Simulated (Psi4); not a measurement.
# As2 (SMILES [As]#[As]) at M06-2X/def2-SVP (sweep point 8)

Aim: the vertical ionisation energy of As2 at M06-2X/def2-SVP (sweep point 8), from 2 runs. 

Program for the calculation: Psi4 1.11.

7 further runs of the same task are left out: 4 that didn't finish, 3 set aside as unsound or not needed.

**What is known from experiment.**

The values describe the free arsenic dimer and come from reference works. For the ground state, X ¹Σg⁺, the compiled equilibrium bond length is 2.103 Å [1] and the compiled harmonic frequency ωe is 429.6 cm⁻¹ [1]. Both refer to the minimum of the potential curve, so a computed bond length and harmonic frequency can be set directly beside them.

The dissociation energy is given as 3.96 eV [1], 91 kcal/mol [3] and 91.6 kcal/mol [4], the last being an old compiled value. The three agree to within 1 kcal/mol, but reference works often draw on the same measurements, so this need not be independent confirmation. The energy is that of breaking the whole triple bond, and the separated atoms have to be computed in their spin-polarised quartet ground state.

The first ionisation potential is compiled as 9.69 eV [2]. It is a difference in total energy between cation and molecule, not an orbital energy.

The enthalpy of formation of the gas from the elements is listed as 53.30 kcal/mol at 0 K [5] and 53.1 kcal/mol at 298.15 K [5]. These are old values and later evaluations are lower, so neither is a sound benchmark. The comparison would also test the description of solid arsenic, the reference state, as much as that of the molecule.

Sources

[1] a printed reference work, on molecular orbitals and spectroscopic parameters of dimers
[2] a printed reference work, on ionic radii, ionisation potentials and electron affinities
[3] a printed reference work, on polar covalent bond energies of small molecules
[4] a printed reference work, on covalent bond energies and electronegativity of elements
[5] a printed reference work, on standard thermochemical data for arsenic and barium compounds

The runs below aren't set against these values.

## (1) Starting point

As2: 2 atoms, total charge 0, spin state singlet. SMILES: `[As]#[As]`. The shape comes from GFN2-xTB, which is rough for such elements, and wasn't checked as a minimum.

Bond lengths: As1–As2 2.094 Å.

## (2) The energy at M06-2X/def2-SVP (sweep point 8)

The input, calc.py:

```python
import psi4

psi4.set_memory(1600000000)
psi4.set_num_threads(1)
psi4.core.set_output_file('psi4.out', False)

mol = psi4.geometry("""
0 1
As     0.000000     0.000000     0.000000
As     0.000000     0.000000     2.093970
symmetry c1
""")

psi4.set_options({
    'puream': True,
    'scf_type': 'pk',
    'dft_radial_points': 250,
    'dft_spherical_points': 1202,
})

e_tot = psi4.energy('m06-2x/def2-SVP', molecule=mol)
print('E =', round(e_tot, 9))
for k, v in sorted(psi4.core.scalar_variables().items()):
    print(f'{k:45s} {v:18.10f}')
```

Started as:

```
$ python calc.py
```

psi4.out:

```text
[...]
  Running in c1 symmetry.
[...]
  Nuclear repulsion =  275.206417675339196
[...]
  Multiplicity = 1
[...]
  Nalpha       = 33
  Nbeta        = 33
[...]
    Number of basis functions: 64
[...]
   @RKS iter   1: -4469.68950704845884   -5.46636e+00   4.46879e-02 ADIIS/DIIS
[...]
   @RKS iter   6: -4471.23316602391878   -9.29546e-07   9.48888e-07 DIIS
[...]
    Orbital Energies [Eh]
    ---------------------
    Doubly Occupied:
       1A   -428.139068     2A   -428.139012     3A    -54.591433
       4A    -54.591376     5A    -48.897901     6A    -48.897901
       7A    -48.897878     8A    -48.897878     9A    -48.896898
      10A    -48.896757    11A     -7.297213    12A     -7.297051
      13A     -5.348541    14A     -5.348541    15A     -5.348408
      16A     -5.348408    17A     -5.346183    18A     -5.344967
      19A     -1.856002    20A     -1.851607    21A     -1.851607
      22A     -1.851327    23A     -1.851327    24A     -1.850791
      25A     -1.850791    26A     -1.846047    27A     -1.846047
      28A     -1.842263    29A     -0.738319    30A     -0.533009
      31A     -0.327986    32A     -0.311671    33A     -0.311671
[...]
  @RKS Final Energy: -4471.23316602391878
   => Energetics <=
    Nuclear Repulsion Energy =            275.2064176753391962
    One-Electron Energy =               -6778.8427454211450822
    Two-Electron Energy =                2110.7235873499134868
    DFT Exchange-Correlation Energy =     -78.3204256280255890
    Empirical Dispersion Energy =           0.0000000000000000
    VV10 Nonlocal Energy =                  0.0000000000000000
    Total Energy =                      -4471.2331660239178746
[...]
 Multipole Moments:
 ------------------------------------------------------------------------------------
     Multipole            Electronic (a.u.)      Nuclear  (a.u.)        Total (a.u.)
 ------------------------------------------------------------------------------------
 L = 1.  Multiply by 2.5417464519 to convert [e a0] to [Debye]
 Dipole X            :         -0.0000000            0.0000000           -0.0000000
 Dipole Y            :          0.0000000            0.0000000            0.0000000
 Dipole Z            :         -0.0000000            0.0000000           -0.0000000
 Magnitude           :                                                    0.0000000
[...]
```

On the terminal:

```text
E = -4471.233166024
CURRENT ENERGY                                  -4471.2331660239
CURRENT REFERENCE ENERGY                        -4471.2331660239
DD SOLVATION ENERGY                                 0.0000000000
DFT FUNCTIONAL TOTAL ENERGY                     -4471.2331660239
DFT TOTAL ENERGY                                -4471.2331660239
DFT VV10 ENERGY                                     0.0000000000
DFT XC ENERGY                                     -78.3204256280
GRID ELECTRONS ALPHA                               32.9999999618
GRID ELECTRONS BETA                                32.9999999618
GRID ELECTRONS TOTAL                               65.9999999236
NUCLEAR REPULSION ENERGY                          275.2064176753
ONE-ELECTRON ENERGY                             -6778.8427454211
PCM POLARIZATION ENERGY                             0.0000000000
PE ENERGY                                           0.0000000000
SCF ITERATION ENERGY                            -4471.2331660239
SCF ITERATIONS                                      6.0000000000
SCF TOTAL ENERGY                                -4471.2331660239
TWO-ELECTRON ENERGY                              2110.7235873499
XC GRID RADIAL POINTS                             250.0000000000
XC GRID SPHERICAL POINTS                         1202.0000000000
XC GRID TOTAL POINTS                           532024.0000000000
```

Run time: 29 s. Hardware: 1 thread of Intel Xeon Platinum 8488C (Sapphire Rapids), shared host; peak memory 1.2 GiB.

## (3) The doublet cation at the same level

The input, run.py:

```python
import psi4

psi4.set_memory(1600000000)
psi4.set_num_threads(1)
psi4.set_output_file('output.dat', False)

molecule = psi4.geometry("""
1 2
As     0.000000     0.000000     0.000000
As     0.000000     0.000000     2.093970
symmetry c1
""")

psi4.set_options({
    'basis': 'def2-SVP',
    'reference': 'uks',
    'puream': True,
    'scf_type': 'pk',
    'dft_radial_points': 250,
    'dft_spherical_points': 1202,
    'maxiter': 150,
})

result, w = psi4.energy("m06-2x", return_wfn=True)
print('E =', round(result, 9))
```

Started as:

```
$ python run.py
```

output.dat:

```text
[...]
  Running in c1 symmetry.
[...]
  Nuclear repulsion =  275.206417675339196
[...]
  Multiplicity = 2
[...]
  Nalpha       = 33
  Nbeta        = 32
[...]
    Number of basis functions: 64
[...]
   @UKS iter   1: -4469.50190364184982   -5.27876e+00   4.40052e-02 DIIS/ADIIS
[...]
   @UKS iter   7: -4470.87949543298055   -4.98776e-08   8.80514e-07 DIIS
[...]
   @S^2 Observed:                7.539721826E-01
[...]
    Orbital Energies [Eh]
    ---------------------
    Alpha Occupied:
       1A   -428.420487     2A   -428.420432     3A    -54.872359
       4A    -54.872302     5A    -49.180779     6A    -49.180756
       7A    -49.177828     8A    -49.177805     9A    -49.176969
      10A    -49.176828    11A     -7.577613    12A     -7.577443
      13A     -5.634385    14A     -5.634258    15A     -5.625172
      16A     -5.625042    17A     -5.623663    18A     -5.622449
      19A     -2.137609    20A     -2.134023    21A     -2.133599
      22A     -2.133220    23A     -2.132382    24A     -2.129648
      25A     -2.128672    26A     -2.126735    27A     -2.121399
      28A     -2.118911    29A     -1.026957    30A     -0.799599
      31A     -0.594667    32A     -0.582435    33A     -0.569358
[...]
  @UKS Final Energy: -4470.87949543298055
   => Energetics <=
    Nuclear Repulsion Energy =            275.2064176753391962
    One-Electron Energy =               -6760.5449746865833731
    Two-Electron Energy =                2092.6471248658244804
    DFT Exchange-Correlation Energy =     -78.1880632875611923
    Empirical Dispersion Energy =           0.0000000000000000
    VV10 Nonlocal Energy =                  0.0000000000000000
    Total Energy =                      -4470.8794954329805478
[...]
 Multipole Moments:
 ------------------------------------------------------------------------------------
     Multipole            Electronic (a.u.)      Nuclear  (a.u.)        Total (a.u.)
 ------------------------------------------------------------------------------------
 L = 1.  Multiply by 2.5417464519 to convert [e a0] to [Debye]
 Dipole X            :          0.0000000            0.0000000            0.0000000
 Dipole Y            :          0.0000000            0.0000000            0.0000000
 Dipole Z            :         -0.0000000            0.0000000           -0.0000000
 Magnitude           :                                                    0.0000000
[...]
```

Standard output:

```text
E = -4470.879495433
```

Wall time 27 s (1 thread of Intel Xeon Platinum 8488C (Sapphire Rapids), shared host); peak memory 1.2 GiB.

## (4) Outcome

At M06-2X/def2-SVP (sweep point 8):

| quantity | value |
| --- | --- |
| singlet As2: total energy | -4471.23317 Eh |
| singlet As2: dipole moment | 0.00 D |
| singlet As2: HOMO energy | -8.48 eV |
| singlet As2: LUMO energy | -1.94 eV |
| singlet As2: HOMO–LUMO gap | 6.54 eV |
| doublet cation: total energy | -4470.87950 Eh |
| doublet cation: HOMO energy (highest over α and β) | -15.10 eV |
| doublet cation: LUMO energy (lowest over α and β) | -10.98 eV |
| doublet cation: ⟨S²⟩ | 0.754 |
| vertical ionisation energy (to the doublet cation) | 9.624 eV |

Removing an electron at fixed nuclei costs 9.62 eV (929 kJ/mol). −ε(HOMO) before ionisation, 8.48 eV, is 1.14 eV below this ionisation energy.
